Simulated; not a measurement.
# GeH3Br (SMILES [GeH3][Br]) at MP2/aug-cc-pVDZ

What is the vertical electron affinity of GeH3Br at MP2/aug-cc-pVDZ? 

Program for the calculation: unnamed code.

50 further runs of the same task are left out: 8 that didn't finish, 42 set aside as unsound or not needed.

**What is known from experiment.**

The values concern the free molecule in the gas phase, which has $C_{3v}$ symmetry and therefore three $a_1$ and three doubly degenerate $e$ fundamentals. A reference work on vibrational spectroscopy gives all six. The Ge–H stretches are at $2116\ \mathrm{cm^{-1}}$ ($\nu_1$, $a_1$) and $2127.0\ \mathrm{cm^{-1}}$ ($\nu_4$, $e$) [1]. The GeH$_3$ deformations follow at $833\ \mathrm{cm^{-1}}$ ($\nu_2$, $a_1$) and $871.4\ \mathrm{cm^{-1}}$ ($\nu_5$, $e$), and the GeH$_3$ rock at $578.1\ \mathrm{cm^{-1}}$ ($\nu_6$, $e$) [1]. The Ge–Br stretch is the lowest, at $305\ \mathrm{cm^{-1}}$ ($\nu_3$, $a_1$) [1]. These are observed fundamentals, not harmonic wavenumbers. The difference matters most for the two Ge–H stretches, where anharmonicity places the fundamental below the harmonic value by some tens of $\mathrm{cm^{-1}}$, more than the separation between the two modes.

For the Ge–Br bond length, one reference work gives $2.297\ \mathrm{Å}$ [2], and another gives $2.299\ \mathrm{Å}$, from microwave and infrared spectroscopy [3]. The two compiled values differ by only $0.002\ \mathrm{Å}$. They serve to check a calculated bond length to about a hundredth of an ångström, but not to decide between methods whose results differ by a few thousandths.

Sources

[1] a printed reference work, on vibrational frequencies of small polyatomic molecules
[2] a printed reference work, on bond lengths, covalent radii and electronegativity differences
[3] a printed reference work, on gas-phase molecular structures, bond lengths and angles

This is context; the session makes no direct comparison.

## 1. The system as given

GeH3Br: 5 atoms, total charge 0, spin state singlet. As SMILES, `[GeH3][Br]`. The shape is that of a PBE0-D4/def2-TZVP optimisation.

Bond lengths: Ge1–Br2 2.309 Å, Ge1–H3 1.532 Å, Ge1–H4 1.532 Å, Ge1–H5 1.532 Å. Angles: Br2–Ge1–H3 107.2°, Br2–Ge1–H4 107.2°, Br2–Ge1–H5 107.2°, H3–Ge1–H4 111.7°, H3–Ge1–H5 111.7°, H4–Ge1–H5 111.7°.

## 2. The energy at MP2/aug-cc-pVDZ

Contents of run.yaml:

```yaml
crystal:
  periodic: [false, false, false]
  atoms:
    - {symbol: Ge, position_ang: [0.139040, 0.013690, -0.129150]}
    - {symbol: Br, position_ang: [-1.548450, -0.152490, 1.438270]}
    - {symbol: H, position_ang: [0.128210, 1.452190, -0.655100]}
    - {symbol: H, position_ang: [-0.172230, -0.995930, -1.238090]}
    - {symbol: H, position_ang: [1.453450, -0.317450, 0.584070]}
basis:
  gaussian:
    orbitals: aug-cc-pVDZ
correlation:
  method: mp2
  frozen_orbitals: {Br: 9, Ge: 9, H: 0}
accuracy: high
```

Run with:

```bash
dft run run.yaml --threads 1 --pin off --max-ram 3480MiB --events-out events.jsonl --progress --plain --runs-dir runs
```

The program printed:

```text
Warning: RAYON_NUM_THREADS=1 ignored (pool sized by the plan → 1); use --threads N
Functional definition: HF
  name "HF"
  exchange = exact_x
  correlation = 0
1965 factors; integrals over basis functions are off by at most 4.5e-9 eV
mean field evaluation 1: about -126518.8469 eV, gradient 1.2e1 eV
mean field evaluation 2: about -126518.8541 eV, gradient 1.2e1 eV
mean field evaluation 4: about -126519.4900 eV, gradient 1.3e0 eV
mean field evaluation 8: about -126519.4989 eV, gradient 1.9e-4 eV
mean field -126519.49888694 eV, -4649.5058260984 hartree, gradient 2.5e-8 eV, S^2 0.000000; 0 other end points of the search recorded, 0 dependent functions left out
18 core orbitals not correlated: weight in the atoms' cores, before any rotation towards them, 1.000 or more for the frozen orbitals, at most 0.000 for the correlated occupied ones
reference -126519.49888694 eV, -4649.5058260984 hartree; 17, 17 occupied and 64, 64 virtual orbitals, 1965 factors
second order -7.30292694 eV of doubles, -0.00000000 eV of singles
Total energy: -126526.80181388 eV, -4649.7742037134 hartree
```

Run time: 6.6 s. Hardware: 1 thread of Arm Neoverse V1, shared host; peak memory 0.33 GiB.

## 3. The doublet anion

Contents of input.yaml:

```yaml
crystal:
  periodic: [false, false, false]
  atoms:
    - {symbol: Ge, position_ang: [0.139040, 0.013690, -0.129150]}
    - {symbol: Br, position_ang: [-1.548450, -0.152490, 1.438270]}
    - {symbol: H, position_ang: [0.128210, 1.452190, -0.655100]}
    - {symbol: H, position_ang: [-0.172230, -0.995930, -1.238090]}
    - {symbol: H, position_ang: [1.453450, -0.317450, 0.584070]}
basis:
  gaussian: {orbitals: aug-cc-pVDZ}
total_charge: -1
correlation: {method: mp2, frozen_orbitals: {Br: 9, Ge: 9, H: 0}}
accuracy: high
magnetization: {spin_polarized: true, initial_magnetization: 1}
```

Run with:

```bash
dft run input.yaml --threads 1 --pin off --max-ram 3480MiB --events-out events.jsonl --progress --plain --runs-dir runs
```

The program printed, cut to the lines that bear on the results:

```text
Warning: RAYON_NUM_THREADS=1 ignored (pool sized by the plan → 1); use --threads N
Functional definition: HF
  name "HF"
[...]
1966 factors; integrals over basis functions are off by at most 4.5e-9 eV
[...]
mean field -126518.65260882 eV, -4649.4747259512 hartree, gradient 3.7e-8 eV, S^2 0.750842; 9 other end points of the search recorded, 0 dependent functions left out
18 core orbitals not correlated: weight in the atoms' cores, before any rotation towards them, 1.000 or more for the frozen orbitals, at most 0.000 for the correlated occupied ones
reference -126518.65260882 eV, -4649.4747259512 hartree; 18, 17 occupied and 63, 64 virtual orbitals, 1966 factors
second order -7.54634600 eV of doubles, -0.00000000 eV of singles
Total energy: -126526.19895482 eV, -4649.7520490518 hartree
```

It took 17 s on 1 thread of Arm Neoverse V1, shared host; peak memory 0.46 GiB.

## 4. Summary of results

At MP2/aug-cc-pVDZ, 18 core orbitals frozen:

```
                                                    quantity           value
                                singlet GeH3Br: total energy  -4649.77420 Eh
singlet GeH3Br: correlation energy (18 core orbitals frozen)      -268.4 mEh
                                 doublet anion: total energy  -4649.75205 Eh
 doublet anion: correlation energy (18 core orbitals frozen)      -277.3 mEh
            doublet anion: ⟨S²⟩ of the reference determinant           0.751
           vertical electron affinity (to the doublet anion)       -0.603 eV
```

What this shows: The anion lies 0.60 eV (58.2 kJ/mol) above the neutral: the electron isn't bound at this level, and such a value depends on the basis.
